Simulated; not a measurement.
# One shape, several levels: GeH4 (SMILES [H][Ge]([H])([H])[H])

We compute a comparison of 6 runs (HF/STO-3G, UHF/STO-3G, r2SCAN0/STO-3G, UMP2/STO-3G, CCSDT/STO-3G, FCI/STO-3G) of GeH4. 

The calculation is run with an electronic-structure code.

30 further runs of the same task are left out: 2 that didn't finish, 28 set aside as unsound or not needed.

**Experimental background.**

All the values below are taken from reference works and serve as general checks on a calculation rather than fine tests.

The Ge-H bond length of the tetrahedral molecule is given as 1.5251 Å, from infrared and Raman spectroscopy [2], and as 1.527 Å [1]. The two differ by about 0.002 Å, so either can serve as the reference for a computed geometry.

The fundamentals from vibrational spectroscopy are ν1 (a1) at 2106 cm⁻¹, ν2 (e) at 930.9 cm⁻¹, ν3 (t2) at 2113.6 cm⁻¹ and ν4 (t2) at 819.3 cm⁻¹ [3]. The antisymmetric stretch is also listed at 2114 cm⁻¹ [1]. In these older values the two stretches lie about 8 cm⁻¹ apart; later high-resolution work puts them closer still, within roughly 1 cm⁻¹, so their order is a poor test of a harmonic calculation. Against a static calculation, zero-point motion lengthens the bond by roughly 0.01 Å, and anharmonicity lowers the stretching fundamentals by roughly 80 cm⁻¹ from their harmonic values.

Soft X-ray absorption shows Ge 3p excitation lines at 124.7 and 129.7 eV [4]. These compare with energies of core-excited states, not with ground-state orbital energies.

The ⁷³Ge NMR shift is −283.7 ppm relative to Me4Ge [5], probably measured in the liquid or in solution rather than in the gas, so it is only a rough guide for the free molecule; a computed counterpart needs the shielding of both molecules at the same level of theory.

Two energies call for caution. The proton affinity, for formation of GeH5⁺, is 166.2 kcal/mol from work of 1980 [6]; it is tied to the scale of its time, and the later scale is higher. The first ionisation potential is listed as 11.33 eV [6], an old onset value well above the adiabatic threshold of about 10.5 eV from later photoionisation work, and it is not a sound reference for an adiabatic calculation.

Sources

[1] a printed reference work, on XH stretching frequencies of simple hydrides
[2] a printed reference work, on gas-phase molecular structures, bond lengths and angles
[3] a printed reference work, on vibrational frequencies of small polyatomic molecules
[4] a printed reference work, on synchrotron absorption and photoionization spectroscopy of molecules
[5] a printed reference work, on NMR chemical shifts of germanium, tin and lead
[6] a printed reference work, on gas-phase ion energetics and ionization potentials

This is context; the session makes no direct comparison.

## (1) Starting point

The species is GeH4 (5 atoms), meant as a singlet with charge 0. SMILES: `[H][Ge]([H])([H])[H]`. The H4–Ge1 distance was set to 1.853 Å, away from the relaxed value.

Bond lengths: Ge1–H2 1.482 Å, Ge1–H3 1.483 Å, Ge1–H5 1.483 Å. Angles: H2–Ge1–H3 109.4°, H2–Ge1–H5 109.5°, H3–Ge1–H5 109.5°. A long bond or contact: Ge1–H4 1.853 Å.

## (2) The energy at HF/STO-3G (run 1)

input.yaml reads:

```yaml
basis:
  gaussian: {orbitals: STO-3G}
crystal:
  periodic: [false, false, false]
  atoms:
    - symbol: Ge
      position_ang: [0.177035, -0.302908, 0.118118]
    - symbol: H
      position_ang: [0.188395, -0.321498, 1.600258]
    - symbol: H
      position_ang: [1.571815, -0.293318, -0.385162]
    - symbol: H
      position_ang: [-0.707610, 1.213950, -0.473620]
    - symbol: H
      position_ang: [-0.521975, -1.509618, -0.386242]
hamiltonian: {xc: hf}
accuracy: high
```

Started as:

```sh
$ dft run input.yaml --threads 1 --pin off --max-ram 2610MiB --events-out events.jsonl --progress --plain --runs-dir runs
```

Standard output:

```text
Warning: RAYON_NUM_THREADS=1 ignored (pool sized by the plan → 1); use --threads N
Functional definition: HF
  name "HF"
  exchange = exact_x
  correlation = 0
287 factors; integrals over basis functions are off by at most 7.9e-9 eV
mean field evaluation 1: about -55892.9528 eV, gradient 6.1e0 eV
mean field evaluation 2: about -55892.9466 eV, gradient 6.1e0 eV
mean field evaluation 4: about -55893.1730 eV, gradient 2.2e-1 eV
mean field evaluation 8: about -55893.1737 eV, gradient 1.5e-7 eV
mean field -55893.17369271 eV, -2054.0362474534 hartree, gradient 3.1e-8 eV, S^2 0.000000; 0 other end points of the search recorded, 0 dependent functions left out
reference -55893.17369271 eV, -2054.0362474534 hartree; 18, 18 occupied and 4, 4 virtual orbitals, 287 factors
Total energy: -55893.17369271 eV, -2054.0362474534 hartree
```

It took 0.12 s on 1 thread of Intel Xeon Platinum 8375C at 2.90GHz (Ice Lake), shared host.

## (3) A single-point energy at UHF/STO-3G (run 2)

in.yaml reads:

```yaml
crystal:
  periodic: [false, false, false]
  atoms:
    - {symbol: Ge, position_ang: [0.177035, -0.302908, 0.118118]}
    - {symbol: H, position_ang: [0.188395, -0.321498, 1.600258]}
    - {symbol: H, position_ang: [1.571815, -0.293318, -0.385162]}
    - {symbol: H, position_ang: [-0.707610, 1.213950, -0.473620]}
    - {symbol: H, position_ang: [-0.521975, -1.509618, -0.386242]}
basis:
  gaussian:
    orbitals: STO-3G
magnetization:
  spin_polarized: true
hamiltonian:
  xc: hf
accuracy: high
```

Started as:

```sh
$ dft run in.yaml --threads 1 --pin off --max-ram 2610MiB --events-out events.jsonl --progress --plain --runs-dir runs
```

Standard output:

```text
Warning: RAYON_NUM_THREADS=1 ignored (pool sized by the plan → 1); use --threads N
[... 4 set-up lines as earlier in the session ...]
287 factors; integrals over basis functions are off by at most 7.9e-9 eV
mean field evaluation 1: about -55892.9528 eV, gradient 4.3e0 eV
mean field evaluation 2: about -55892.9466 eV, gradient 4.3e0 eV
mean field evaluation 4: about -55893.1736 eV, gradient 1.6e-1 eV
mean field evaluation 8: about -55893.1737 eV, gradient 6.9e-6 eV
mean field -55893.17369271 eV, -2054.0362474534 hartree, gradient 2.2e-8 eV, S^2 0.000000; 0 other end points of the search recorded, 0 dependent functions left out
reference -55893.17369271 eV, -2054.0362474534 hartree; 18, 18 occupied and 4, 4 virtual orbitals, 287 factors
Total energy: -55893.17369271 eV, -2054.0362474534 hartree
```

It took 0.14 s on 1 thread of Intel Xeon Platinum 8375C at 2.90GHz (Ice Lake), shared host.

Runs 3 to 4 aren't shown in full; the table further down has their settings and results.

## (4) The energy at CCSDT/STO-3G (run 5)

job.yaml reads:

```yaml
crystal:
  periodic: [false, false, false]
  atoms:
    - {symbol: Ge, position_ang: [0.177035, -0.302908, 0.118118]}
    - {symbol: H, position_ang: [0.188395, -0.321498, 1.600258]}
    - {symbol: H, position_ang: [1.571815, -0.293318, -0.385162]}
    - {symbol: H, position_ang: [-0.707610, 1.213950, -0.473620]}
    - {symbol: H, position_ang: [-0.521975, -1.509618, -0.386242]}
basis:
  gaussian:
    orbitals: STO-3G
correlation:
  method: ccsdt
  frozen_orbitals: {Ge: 9, H: 0}
accuracy: high
scf:
  omitted_lower_state_checks: [cluster_reference, increment]
```

Started as:

```sh
$ dft run job.yaml --threads 1 --pin off --max-ram 2610MiB --events-out events.jsonl --progress --plain --runs-dir runs
```

Standard output:

```text
Warning: RAYON_NUM_THREADS=1 ignored (pool sized by the plan → 1); use --threads N
[... 11 lines left out ...]
9 core orbitals not correlated: weight in the atoms' cores, before any rotation towards them, 1.000 or more for the frozen orbitals, at most 0.000 for the correlated occupied ones
[... 23 lines left out ...]
Total energy: -55895.21123700 eV, -2054.1111258248 hartree
Checks for a lower state left out: cluster_reference, increment
```

Wall time 0.32 s (1 thread of Intel Xeon Platinum 8375C at 2.90GHz (Ice Lake), shared host).

## (5) The energy at FCI/STO-3G (run 6)

molecule.yaml reads:

```yaml
crystal:
  periodic: [false, false, false]
  atoms:
    - {symbol: Ge, position_ang: [0.177035, -0.302908, 0.118118]}
    - {symbol: H, position_ang: [0.188395, -0.321498, 1.600258]}
    - {symbol: H, position_ang: [1.571815, -0.293318, -0.385162]}
    - {symbol: H, position_ang: [-0.707610, 1.213950, -0.473620]}
    - {symbol: H, position_ang: [-0.521975, -1.509618, -0.386242]}
basis:
  gaussian: {orbitals: STO-3G}
accuracy: high
correlation: {method: fci, frozen_orbitals: {Ge: 9, H: 0}}
```

Started as:

```sh
$ dft run molecule.yaml --threads 1 --pin off --max-ram 2610MiB --events-out events.jsonl --progress --plain --runs-dir runs
```

Standard output:

```text
Warning: RAYON_NUM_THREADS=1 ignored (pool sized by the plan → 1); use --threads N
[... 4 set-up lines as earlier in the session ...]
287 factors; integrals over basis functions are off by at most 7.9e-9 eV
mean field evaluation 1: about -55892.9528 eV, gradient 6.1e0 eV
mean field evaluation 2: about -55892.9466 eV, gradient 6.1e0 eV
mean field evaluation 4: about -55893.1730 eV, gradient 2.2e-1 eV
mean field evaluation 8: about -55893.1737 eV, gradient 1.5e-7 eV
mean field -55893.17369271 eV, -2054.0362474534 hartree, gradient 3.1e-8 eV, S^2 0.000000; 0 other end points of the search recorded, 0 dependent functions left out
9 core orbitals not correlated: weight in the atoms' cores, before any rotation towards them, 1.000 or more for the frozen orbitals, at most 0.000 for the correlated occupied ones
reference -55893.17369271 eV, -2054.0362474534 hartree; 9, 9 occupied and 4, 4 virtual orbitals, 287 factors
state -55895.21222911 eV, -2054.1111622842 hartree
Total energy: -55895.21222911 eV, -2054.1111622842 hartree
```

Run time: 1.2 s. Hardware: 1 thread of Intel Xeon Platinum 8375C at 2.90GHz (Ice Lake), shared host; peak memory 0.12 GiB.

## (6) The series

| run | level | frozen core orbitals | energy (Eh) | wall time |
| --- | --- | --- | --- | --- |
| 1 | HF/STO-3G | – | -2054.036247 | 0.12 s |
| 2 | UHF/STO-3G | – | -2054.036247 | 0.14 s |
| 3 | r2SCAN0/STO-3G | – | -2055.526955 | 1.8 s |
| 4 | UMP2/STO-3G | 9 | -2054.084378 | 0.16 s |
| 5 | CCSDT/STO-3G | 9 | -2054.111126 | 0.32 s |
| 6 | FCI/STO-3G | 9 | -2054.111162 | 1.2 s |

## (7) Results

```
                                          quantity           value
                               run 6: total energy  -2054.11116 Eh
run 6: correlation energy (9 core orbitals frozen)       -74.9 mEh
```

Against full CI in this basis: HF +74.9 mEh; UHF +74.9 mEh; UMP2 +26.8 mEh; CCSDT +0.0 mEh. In runs 1, 2, 3, 4, 5, 6 the basis is minimal, so the values are rough. All runs together took 3.7 s, the longest 1.8 s.
